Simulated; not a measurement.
**C₆CrO₆: energies up the ladder**

The task here is to estimate one member of a computed series from the others.

Method: the levels named in each step.

**The starting structure**

Bond lengths: C1–O2 1.143 Å, C3–O4 1.143 Å, C5–O6 1.143 Å, C7–O8 1.143 Å, C9–O10 1.143 Å, C11–O12 1.143 Å, C1–Cr13 1.881 Å, C3–Cr13 1.881 Å, C5–Cr13 1.881 Å, C7–Cr13 1.881 Å, C9–Cr13 1.881 Å, C11–Cr13 1.881 Å. Angles (14 of 21 angles, heavy atoms first): O2–C1–Cr13 180.0°, O4–C3–Cr13 180.0°, O6–C5–Cr13 180.0°, O8–C7–Cr13 180.0°, O10–C9–Cr13 180.0°, O12–C11–Cr13 180.0°, C1–Cr13–C3 90.0°, C1–Cr13–C5 180.0°, C1–Cr13–C7 90.0°, C1–Cr13–C9 90.0°, C1–Cr13–C11 90.0°, C3–Cr13–C5 90.0°, C3–Cr13–C7 90.0°, C3–Cr13–C9 90.0°.

As a file:

```xyz
13

C    -1.0245   -1.4038   -0.7187
O    -1.6473   -2.2572   -1.1556
C     0.5595    0.4778   -1.7307
O     0.8995    0.7682   -2.7828
C     1.0245    1.4038    0.7187
O     1.6473    2.2572    1.1556
C     1.4745   -1.1566    0.1573
O     2.3708   -1.8597    0.2530
C    -1.4745    1.1566   -0.1573
O    -2.3708    1.8597   -0.2530
C    -0.5595   -0.4778    1.7307
O    -0.8995   -0.7682    2.7828
Cr    0.0000    0.0000    0.0000
```

The first run:

File input.yaml:

```yaml
crystal:
  periodic: [false, false, false]
  atoms:
    - { symbol: C, position_ang: [-1.02448, -1.4038, -0.71869] }
    - { symbol: O, position_ang: [-1.64725, -2.25716, -1.15557] }
    - { symbol: C, position_ang: [0.55945, 0.47778, -1.73073] }
    - { symbol: O, position_ang: [0.89954, 0.76822, -2.78284] }
    - { symbol: C, position_ang: [1.02448, 1.4038, 0.71869] }
    - { symbol: O, position_ang: [1.64725, 2.25716, 1.15557] }
    - { symbol: C, position_ang: [1.47451, -1.15662, 0.15733] }
    - { symbol: O, position_ang: [2.37085, -1.85974, 0.25297] }
    - { symbol: C, position_ang: [-1.47451, 1.15663, -0.15733] }
    - { symbol: O, position_ang: [-2.37085, 1.85974, -0.25297] }
    - { symbol: C, position_ang: [-0.55945, -0.47778, 1.73073] }
    - { symbol: O, position_ang: [-0.89954, -0.76823, 2.78284] }
    - { symbol: Cr, position_ang: [0.0, 0.0, 0.0] }
basis:
  gaussian: { orbitals: def2-SVP }
hamiltonian:
  xc: pbe
  dispersion: d4
relax:
  f_tol: 0.03
  max_steps: 200
```

Run with:

```
$ dft run input.yaml --threads 8 --pin off --max-ram 22528MiB --backend cpu --events-out ev --progress --plain --runs-dir out
```

Steps of the session up to this table: A rough first relaxation, PBE-D4/def2-SVP; Relaxation, PBE0-D4/def2-TZVP; Relaxation, PBE0-D4/def2-SVP; Frequencies, PBE0-D4/def2-SVP; Single point, PBE-D4/def2-TZVPP; Single point, r2SCAN-D4/def2-TZVPP; Single point, B3LYP-D4/def2-TZVPP; Single point, wB97M-V/def2-TZVPP; Single point, PBE0-D4/def2-TZVPP; Single point, LDA/def2-TZVPP; Single point, PBE0-D4/def2-SVP; Single point, PBE-D4/def2-SVP; The cation of multiplicity 2 at the same geometry, PBE0-D4/def2-TZVPP; The cation of multiplicity 2 at the same geometry, PBE-D4/def2-TZVPP; The cation of multiplicity 2 at the same geometry, r2SCAN-D4/def2-TZVPP; The cation of multiplicity 2 at the same geometry, B3LYP-D4/def2-TZVPP; The cation of multiplicity 2 at the same geometry, wB97M-V/def2-TZVPP.

One table of the session follows, with a row left open; its other results are not shown here.

It belongs to the step «Vertical ionisation energy». 

```
               level  vertical ionisation energy (eV)  from wB97M-V/def2-TZVPP (eV)
  PBE0-D4/def2-TZVPP                            8.672                        +0.338
   PBE-D4/def2-TZVPP                            8.900                        +0.567
r2SCAN-D4/def2-TZVPP                                ?                             ?
 B3LYP-D4/def2-TZVPP                            8.750                        +0.417
  wB97M-V/def2-TZVPP                            8.333                        +0.000
```

Q: Estimate the row for r2SCAN-D4/def2-TZVPP from the others.

The run gave: vertical ionisation energy (eV): 8.869; from wB97M-V/def2-TZVPP (eV): +0.535. In the column «vertical ionisation energy (eV)» it lies between B3LYP-D4/def2-TZVPP (8.750) and PBE-D4/def2-TZVPP (8.900).

Run times: 17 timed runs behind this (inputs of 13 atoms) took 1.5 s to 5.4 min of wall time each (median 14 s), on 8 threads of Intel Xeon Platinum 8375C (Ice Lake). Of these: PBE-D4/def2-SVP single point, 1.5 s; LDA/def2-TZVPP single point, 2.7 s; PBE0-D4/def2-TZVPP single point, 6.7 s; B3LYP-D4/def2-TZVPP single point, 7.9 s; PBE0-D4/def2-SVP relaxation, 17 s; PBE0-D4/def2-TZVP relaxation, 59 s. Each time covers all that its run computed. The hosts were shared, and the program was a development build.
